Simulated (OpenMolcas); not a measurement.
# SiF4 (silicon tetrafluoride) at PBE/cc-pV(T+d)Z (RICD fitting, electric field -0.001 a.u., field axis z)

What is the vertical ionisation energy of SiF4 (silicon tetrafluoride) at PBE/cc-pV(T+d)Z (RICD fitting, electric field -0.001 a.u., field axis z)? 

The calculation is run with OpenMolcas 26.06.

3 further runs of the same task are left out: 1 that didn't finish, 2 set aside as unsound or not needed.

**Experimental background.**

The values below come from reference works and describe gaseous, tetrahedral SiF₄. The standard enthalpy of formation from the elements is −1615.0 ± 0.8 kJ/mol [1], and a second compilation gives −1614.95 ± 0.85 kJ/mol at 298.15 K [3], which is the same figure before rounding. An older value of −370 kcal/mol at 298.15 K [2] is less negative by some 16 kcal/mol, far outside those uncertainties, and is best set aside. For the Si–F bond length, 155.5 pm [7] stands beside an average of 1.561 ± 0.003 Å [8]. The usual value is close to 1.55 Å, which favours the shorter length and makes the longer one doubtful at the level of its stated uncertainty. The symmetric stretch ν₁ (A₁) is put at 800.8 cm⁻¹ [5] and 800 cm⁻¹ [6], and the antisymmetric stretch ν₃ (F₂) at 1029.6 [5], 1031 [4] and 1031.8 cm⁻¹ [6]. Of the bends, ν₂ (E) is given as 264.2 [5] and 268 cm⁻¹ [6], and ν₄ (F₂) as 388.7 [5], 389.4 [6] and 391 cm⁻¹ [4]. The widest disagreement among these frequencies is thus the 4 cm⁻¹ in ν₂, a mode that is forbidden in the infrared.

Photoelectron spectroscopy of the gas gives a Si 2p binding energy of 111.5 eV [9]. In soft X-ray absorption, Rydberg series converge to limits at 110.8 and 111.4 eV [11]; their separation of 0.6 eV matches the familiar spin–orbit splitting of Si 2p, so that they probably mark the 2p₃/₂ and 2p₁/₂ thresholds. Whether the photoelectron value is read as the 2p₃/₂ line or as the statistically weighted mean of the doublet, it lies about half an electronvolt or more above the corresponding energy from the series limits. It is the better guide to the absolute energy, because a series limit depends on the assignment and extrapolation of the series, whereas the splitting is less affected. The average dipole polarizability of the ground state is 5.45 × 10⁻²⁴ cm³ [10]. This is well above the purely electronic polarizability, roughly 3.3 × 10⁻²⁴ cm³, and the excess probably reflects the vibrational contribution of the strongly polar F₂ modes. A calculation with fixed nuclei omits that contribution and would fall far below the tabulated value.

Sources

[1] a printed reference work, on standard thermodynamic data of inorganic substances
[2] a printed reference work, on heats and free energies of formation of inorganic compounds
[3] a printed reference work, on standard thermochemical values of elements and compounds
[4] a printed reference work, on vibrational frequencies and rotational constants of small molecules
[5] a printed reference work, on vibrational frequencies of tetrahedral halogeno compounds
[6] a printed reference work, on vibrational frequencies of small polyatomic molecules
[7] a printed reference work, on bonding and geometry of period 3 fluorides
[8] a printed reference work, on bond lengths and angles of inorganic molecules
[9] a printed reference work, on core-level binding energies from photoelectron spectroscopy
[10] a printed reference work, on average electric dipole polarizabilities of molecules
[11] a printed reference work, on synchrotron absorption and photoionization spectroscopy of molecules

The runs below aren't set against these values.

### Step 1. The system as given

SiF4 has 5 atoms, charge 0, and is taken as a singlet. As SMILES, `F[Si](F)(F)F`. Geometry: relaxed at GFN2-xTB.

Bond lengths: Si1–F2 1.566 Å, Si1–F3 1.566 Å, Si1–F4 1.566 Å, Si1–F5 1.566 Å. Angles: F2–Si1–F3 109.3°, F2–Si1–F4 109.6°, F2–Si1–F5 109.5°, F3–Si1–F4 109.5°, F3–Si1–F5 109.5°, F4–Si1–F5 109.5°.

### Step 2. The energy at PBE/cc-pV(T+d)Z (RICD fitting, electric field -0.001 a.u., field axis z)

The input, mol.inp:

```
* F4Si Kohn-Sham DFT
>>> EXPORT MOLCAS_PRINT=2
&GATEWAY
BasLib=$CurrDir
Coord
5
angstrom
Si      -0.000700       0.000340      -0.000360
F        0.012160      -0.018360       1.565530
F        1.473030       0.010450      -0.529820
F       -0.745860       1.282160      -0.504010
F       -0.738620      -1.274590      -0.531350
Basis=cc-pVTpdZ
Group=Full
RICD
&SEWARD
&FFPT
Dipole
Z 0.001
&SCF
KSDFT=PBE
PrOrbitals=1 2
```

The basis set cc-pV(T+d)Z is read from a file made from the Basis Set Exchange's data (not shown).

On the command line:

```
export MOLCAS_MEM=1860
pymolcas mol.inp > mol.log
```

Output:

```text
--- Start Module: gateway ---
[...]
--- Stop Module: gateway /rc=_RC_ALL_IS_WELL_ ---
[...]
      Basis functions          159
[...]
--- Start Module: ffpt ---
[...]
--- Stop Module: ffpt /rc=_RC_ALL_IS_WELL_ ---
--- Start Module: scf ---
[...]
       Convergence after  11 Iterations
[...]
::    Total KS-DFT energy                            -688.7859970758
[...]
      Total spin, S                                     0.0000000000
[...]
      Total electronic charge=   50.000000
      Total            charge=   -0.000000
[...]
      Dipole Moment (debye):
      Origin of the operator (angstrom)=   -0.0001    0.0000   -0.0000
                   X= -7.3426E-03               Y=  3.4359E-03               Z= -5.5730E-02           Total=  5.6316E-02
      Quadrupole Moment (debye*angstrom):
[...]
--- Stop Module: scf /rc=_RC_ALL_IS_WELL_ ---
[...]
```

Wall time 12 s (1 thread of Arm Neoverse V1, shared host); peak memory 0.26 GiB.

### Step 3. The doublet cation, same level

The input, mol.input:

```
>>> EXPORT MOLCAS_PRINT=2

&GATEWAY
  BasLib=$CurrDir
  Coord
  5
  angstrom
  Si      -0.000700       0.000340      -0.000360
  F        0.012160      -0.018360       1.565530
  F        1.473030       0.010450      -0.529820
  F       -0.745860       1.282160      -0.504010
  F       -0.738620      -1.274590      -0.531350
  Basis=cc-pVTpdZ
  Group=Full
  RICD

&SEWARD

&FFPT
  Dipole
  Z 0.001

&SCF
  UHF
  Charge=1
  Spin=2
  KSDFT=PBE
  PrOrbitals=1 2
```

The basis set cc-pV(T+d)Z is read from a file made from the Basis Set Exchange's data (not shown).

On the command line:

```
export MOLCAS_MEM=1860
pymolcas mol.input > mol.log
```

Output:

```text
--- Start Module: gateway ---
[...]
--- Stop Module: gateway /rc=_RC_ALL_IS_WELL_ ---
[...]
      Basis functions          159
[...]
--- Start Module: ffpt ---
[...]
--- Stop Module: ffpt /rc=_RC_ALL_IS_WELL_ ---
--- Start Module: scf ---
[...]
       Convergence after  53 Iterations
[...]
::    Total KS-DFT energy                            -688.2591447667
[...]
      Total spin, S                                     0.5009682190
[...]
      Total electronic charge=   49.000000
      Total            charge=    1.000000
[...]
      Dipole Moment (debye):
      Origin of the operator (angstrom)=   -0.0001    0.0000   -0.0000
                   X= -3.8670E-03               Y= -3.2422E-03               Z= -9.3722E-02           Total=  9.3858E-02
      Center of Charge (angstrom)
[...]
--- Stop Module: scf /rc=_RC_ALL_IS_WELL_ ---
[...]
```

Run time: 56 s. Hardware: 1 thread of Arm Neoverse V1, shared host; peak memory 0.26 GiB.

### Step 4. Results

At PBE/cc-pV(T+d)Z (RICD fitting, electric field -0.001 a.u., field axis z):

| quantity | value |
| --- | --- |
| singlet SiF4: total energy | -688.78600 Eh |
| singlet SiF4: HOMO–LUMO gap | 9.99 eV |
| doublet cation: total energy | -688.25914 Eh |
| doublet cation: ⟨S²⟩ | 0.752 |
| vertical ionisation energy (to the doublet cation) | 14.336 eV |

**Reading.** The vertical ionisation energy comes to 14.34 eV (331 kcal/mol). The negative HOMO energy of the first species, 10.48 eV, lies 3.86 eV below that difference.
